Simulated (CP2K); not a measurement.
# GeH3Cl (chlorogermane) at PBE/TZV2P-MOLOPT-PBE-GTH (core potential)

Aim: the energy change on altering one bond length of GeH3Cl (chlorogermane) at PBE/TZV2P-MOLOPT-PBE-GTH (core potential), from 2 runs. 

Program for the calculation: CP2K 2026.2.

3 further runs of the same task are left out: 3 set aside as unsound or not needed.

**Experimental background.**

The values here refer to the free GeH₃Cl molecule, a symmetric top of C₃ᵥ symmetry, and all are compiled values from reference works. The Ge–Cl bond length is 2.150 Å, from infrared and microwave spectroscopy of the gas [3]. The total electric dipole moment in the gas phase is 2.13 ± 0.02 D [2].

Vibrational spectroscopy of the gas gives all six fundamentals, three of species a₁ and three doubly degenerate ones of species e. The Ge–H stretches lie at 2121 cm⁻¹ (ν₁, a₁) and 2129.1 cm⁻¹ (ν₄, e) [1]. The GeH₃ deformations follow at 848 cm⁻¹ (ν₂, a₁) and 874.7 cm⁻¹ (ν₅, e), and the GeH₃ rock at 603.9 cm⁻¹ (ν₆, e) [1]. The lowest fundamental, mainly the Ge–Cl stretch, is at 423 cm⁻¹ (ν₃, a₁) [1]. The two Ge–H stretches are thus only about 8 cm⁻¹ apart, with the degenerate one higher, while the two deformations differ by about 27 cm⁻¹ in the same order.

These are observed fundamentals, and anharmonicity places the two Ge–H stretches some tens of cm⁻¹ below the corresponding harmonic frequencies, with much smaller effects expected for the Ge–Cl stretch. The compiled values suit a general check of a calculation better than a fine test.

Sources

[1] a printed reference work, on vibrational frequencies of small polyatomic molecules
[2] a printed reference work, on gas-phase electric dipole moments of inorganic molecules
[3] a printed reference work, on gas-phase molecular structures, bond lengths and angles

The runs below aren't set against these values.

## (1) The system as given

GeH3Cl has 5 atoms, charge 0, and is taken as a singlet. SMILES: `[Cl][GeH3]`. The coordinates come from a PBE0-D4/def2-TZVP relaxation.

Bond lengths: Cl1–Ge2 2.155 Å, Ge2–H3 1.532 Å, Ge2–H4 1.532 Å, Ge2–H5 1.532 Å. Angles: Cl1–Ge2–H3 107.1°, Cl1–Ge2–H4 107.1°, Cl1–Ge2–H5 107.1°, H3–Ge2–H4 111.7°, H3–Ge2–H5 111.7°, H4–Ge2–H5 111.7°.

## (2) A single-point energy at PBE/TZV2P-MOLOPT-PBE-GTH (core potential)

File calc.inp:

```
&GLOBAL
    PROJECT_NAME calc
    RUN_TYPE ENERGY
    PRINT_LEVEL MEDIUM
&END GLOBAL

&FORCE_EVAL
    METHOD Quickstep
    &DFT
        BASIS_SET_FILE_NAME BASIS_MOLOPT_UZH
        POTENTIAL_FILE_NAME POTENTIAL_UZH
        &QS
            METHOD GPW
            EPS_DEFAULT 1.0E-10
        &END QS
        &MGRID
            CUTOFF 400
            REL_CUTOFF 50
            NGRIDS 4
        &END MGRID
        &POISSON
            PERIODIC NONE
            POISSON_SOLVER MULTIPOLE
        &END POISSON
        &SCF
            SCF_GUESS ATOMIC
            EPS_SCF 1.0E-06
            MAX_SCF 100
            ADDED_MOS 3
            &DIAGONALIZATION
                ALGORITHM STANDARD
            &END DIAGONALIZATION
            &MIXING
                METHOD BROYDEN_MIXING
                ALPHA 0.4
                NBUFFER 4
            &END MIXING
        &END SCF
        &XC
            &XC_FUNCTIONAL PBE
            &END XC_FUNCTIONAL
        &END XC
        &PRINT
            &MOMENTS
                PERIODIC F
                REFERENCE COM
                MAX_MOMENT 1
            &END MOMENTS
            &MO ON
                ENERGIES T
                OCCUPATION_NUMBERS T
                NDIGITS 6
                &EACH
                    QS_SCF 0
                &END EACH
                ADD_LAST NUMERIC
            &END MO
            &HIRSHFELD OFF
            &END HIRSHFELD
        &END PRINT
    &END DFT
    &SUBSYS
        &CELL
            ABC 9.9 9.3 9.4
            PERIODIC NONE
        &END CELL
        &COORD
            Cl    -1.875800    -0.025100     0.641300
            Ge     0.161800    -0.013900    -0.060600
            H      0.160400     0.656200    -1.438100
            H      0.619000    -1.473700    -0.140600
            H      0.984500     0.782900     0.956700
        &END COORD
        &TOPOLOGY
            &CENTER_COORDINATES
            &END CENTER_COORDINATES
        &END TOPOLOGY
        &KIND Cl
            BASIS_SET TZV2P-MOLOPT-PBE-GTH-q7
            POTENTIAL GTH-PBE-q7
        &END KIND
        &KIND Ge
            BASIS_SET TZV2P-MOLOPT-PBE-GTH-q4
            POTENTIAL GTH-PBE-q4
        &END KIND
        &KIND H
            BASIS_SET TZV2P-MOLOPT-PBE-GTH-q1
            POTENTIAL GTH-PBE-q1
        &END KIND
    &END SUBSYS
&END FORCE_EVAL
```

Started as:

```console
$ OMP_NUM_THREADS=1 cp2k.psmp -i calc.inp > calc.out 2>&1
```

The program printed:

```text
CP2K| version string:                                       CP2K version 2026.2
[...]
 GLOBAL| Method name                                                        CP2K
[...]
 GLOBAL| Run type                                                         ENERGY
[...]
 DFT| Spin restricted Kohn-Sham (RKS) calculation                            RKS
 DFT| Multiplicity                                                             1
[...]
 DFT| Charge                                                                   0
[...]
 FUNCTIONAL| PBE:
 QS| Method:                                                                 GPW
[...]
 QS| Density cutoff [a.u.]:                                                200.0
[...]
 QS| Relative density cutoff [a.u.]:                                        25.0
[...]
                             - Atoms:                                          5
[...]
                             - Spherical basis functions:                    100
[...]
 Number of electrons:                                                         14
[...]
     1 NoMix/Diag. 0.40E+00    1.1     1.10814834       -20.4158301637 -2.04E+01
[...]
    21 Broy./Diag. 0.40E+00    1.2     0.00000051       -20.6740906323 -4.99E-07
  *** SCF run converged in    21 steps ***
[...]
  Overlap energy of the core charge distribution:               0.00000213825276
  Self energy of the core charge distribution:                -46.27209497890039
  Core Hamiltonian energy:                                     11.09255230103962
  Hartree energy:                                              19.60231935221763
  Exchange-correlation energy:                                 -5.09686944495317
  Total energy:                                               -20.67409063234356
[...]
                     Mulliken Population Analysis
 #  Atom  Element  Kind  Atomic population                           Net charge
       1     Cl       1          7.370964                             -0.370964
       2     Ge       2          3.281478                              0.718522
       3     H        3          1.115642                             -0.115642
       4     H        3          1.115584                             -0.115584
       5     H        3          1.116332                             -0.116332
 # Total charge                             14.000000                  0.000000
[...]
  Dipole moment [Debye]
    X=  0.1835881E+01 Y=  0.4685028E-02 Z= -0.6409575E+00  Total=      1.9445587
 ENERGY| Total FORCE_EVAL ( QS ) energy [hartree]            -20.674090632343557
[...]
```

It took 27 s on 1 thread of Arm Neoverse V1, shared host; peak memory 1.1 GiB.

## (3) The distorted shape

File molecule.xyz:

```xyz
5

Cl    -2.863033    -0.981253    -0.579451
Ge    -0.825433    -0.970053    -1.281351
H     -0.826833    -0.299953    -2.658851
H     -0.368233    -2.429853    -1.361351
H      0.984500     0.782900     0.956700
```

File calc.inp:

```
&FORCE_EVAL
  METHOD QUICKSTEP
  &DFT
    BASIS_SET_FILE_NAME BASIS_MOLOPT_UZH
    POTENTIAL_FILE_NAME POTENTIAL_UZH
    CHARGE 0
    MULTIPLICITY 1
    &QS
      METHOD GPW
      EPS_DEFAULT 1.0E-10
    &END QS
    ! plane-wave cutoff in Ry
    &MGRID
      CUTOFF 400
      REL_CUTOFF 50
      NGRIDS 4
    &END MGRID
    ! cluster boundary conditions
    &POISSON
      PERIODIC NONE
      POISSON_SOLVER MULTIPOLE
    &END POISSON
    &SCF
      SCF_GUESS ATOMIC
      EPS_SCF 1.0E-06
      MAX_SCF 30
      &OT ON
        MINIMIZER DIIS
        PRECONDITIONER FULL_ALL
      &END OT
      &OUTER_SCF
        EPS_SCF 1.0E-06
        MAX_SCF 8
      &END OUTER_SCF
    &END SCF
    &XC
      &XC_FUNCTIONAL PBE
      &END XC_FUNCTIONAL
    &END XC
    ! extra output
    &PRINT
      &MOMENTS
        PERIODIC F
        REFERENCE COM
        MAX_MOMENT 1
      &END MOMENTS
      &MO_CUBES
        NLUMO 3
        NHOMO -1
        WRITE_CUBE F
      &END MO_CUBES
      &HIRSHFELD OFF
      &END HIRSHFELD
    &END PRINT
  &END DFT
  ! atoms, cell and kinds
  &SUBSYS
    ! vacuum box
    &CELL
      ABC [angstrom] 10.8 10.2 10.6
      PERIODIC NONE
    &END CELL
    &TOPOLOGY
      COORD_FILE_NAME molecule.xyz
      COORD_FILE_FORMAT XYZ
      &CENTER_COORDINATES
      &END CENTER_COORDINATES
    &END TOPOLOGY
    &KIND Cl
      BASIS_SET TZV2P-MOLOPT-PBE-GTH-q7
      POTENTIAL GTH-PBE-q7
    &END KIND
    &KIND Ge
      BASIS_SET TZV2P-MOLOPT-PBE-GTH-q4
      POTENTIAL GTH-PBE-q4
    &END KIND
    &KIND H
      BASIS_SET TZV2P-MOLOPT-PBE-GTH-q1
      POTENTIAL GTH-PBE-q1
    &END KIND
  &END SUBSYS
&END FORCE_EVAL
&GLOBAL
  PROJECT calc
  RUN_TYPE ENERGY
  PRINT_LEVEL MEDIUM
&END GLOBAL
```

Started as:

```console
$ OMP_NUM_THREADS=1 cp2k.psmp -i calc.inp > calc.out 2>&1
```

The program printed, shortened:

```text
CP2K| version string:                                       CP2K version 2026.2
[...]
 GLOBAL| Method name                                                        CP2K
[...]
 GLOBAL| Run type                                                         ENERGY
[...]
 DFT| Spin restricted Kohn-Sham (RKS) calculation                            RKS
 DFT| Multiplicity                                                             1
[...]
 DFT| Charge                                                                   0
[...]
 FUNCTIONAL| PBE:
 QS| Method:                                                                 GPW
[...]
 QS| Density cutoff [a.u.]:                                                200.0
[...]
 QS| Relative density cutoff [a.u.]:                                        25.0
[...]
                             - Atoms:                                          5
[...]
                             - Spherical basis functions:                    100
[...]
 Number of electrons:                                                         14
[...]
     1 OT DIIS     0.15E+00    1.4     0.12912987       -19.7480682026 -1.97E+01
[...]
    25 OT DIIS     0.15E+00    1.3     0.00000084       -20.5306294537 -1.17E-10
  *** SCF run converged in    25 steps ***
[...]
  Overlap energy of the core charge distribution:               0.00000143030133
  Self energy of the core charge distribution:                -46.27209497890039
  Core Hamiltonian energy:                                     10.90074424657643
  Hartree energy:                                              19.79049955209078
  Exchange-correlation energy:                                 -4.94977970372156
  Total energy:                                               -20.53062945365341
[...]
                     Mulliken Population Analysis
 #  Atom  Element  Kind  Atomic population                           Net charge
       1     Cl       1          7.300791                             -0.300791
       2     Ge       2          3.430238                              0.569762
       3     H        3          1.097998                             -0.097998
       4     H        3          1.097833                             -0.097833
[...]
  Dipole moment [Debye]
    X=  0.3072888E+00 Y= -0.1036241E+01 Z= -0.1802617E+01  Total=      2.1018204
[...]
 HOMO - LUMO gap [eV] :    1.095466
 ENERGY| Total FORCE_EVAL ( QS ) energy [hartree]            -20.530629453653411
[...]
```

Run time: 38 s. Hardware: 1 thread of Arm Neoverse V1, shared host; peak memory 0.87 GiB.

## (4) Results

At PBE/TZV2P-MOLOPT-PBE-GTH (core potential):

| quantity | value |
| --- | --- |
| first shape: total energy | -20.67409 Eh |
| first shape: dipole moment | 1.94 D |
| first shape: HOMO energy | -7.37 eV |
| first shape: LUMO energy | -1.25 eV |
| first shape: HOMO–LUMO gap | 6.12 eV |
| distorted shape: total energy | -20.53063 Eh |
| distorted shape: dipole moment | 2.10 D |
| distorted shape: HOMO energy | -5.91 eV |
| distorted shape: LUMO energy | -4.82 eV |
| distorted shape: HOMO–LUMO gap | 1.10 eV |
| energy change with the Ge2–H5 bond stretched from 1.532 to 3.370 Å | 3.904 eV |

In words: One bond (distorted shape) is far stretched, which a spin-restricted single reference describes badly; a broken-symmetry solution may lie lower. With the Ge2–H5 bond stretched from 1.532 to 3.370 Å the energy rises by 3.90 eV (377 kJ/mol). The first shape isn't relaxed at this level, so the change isn't measured from a minimum. A restricted reference can't describe the breaking bond well at this length.
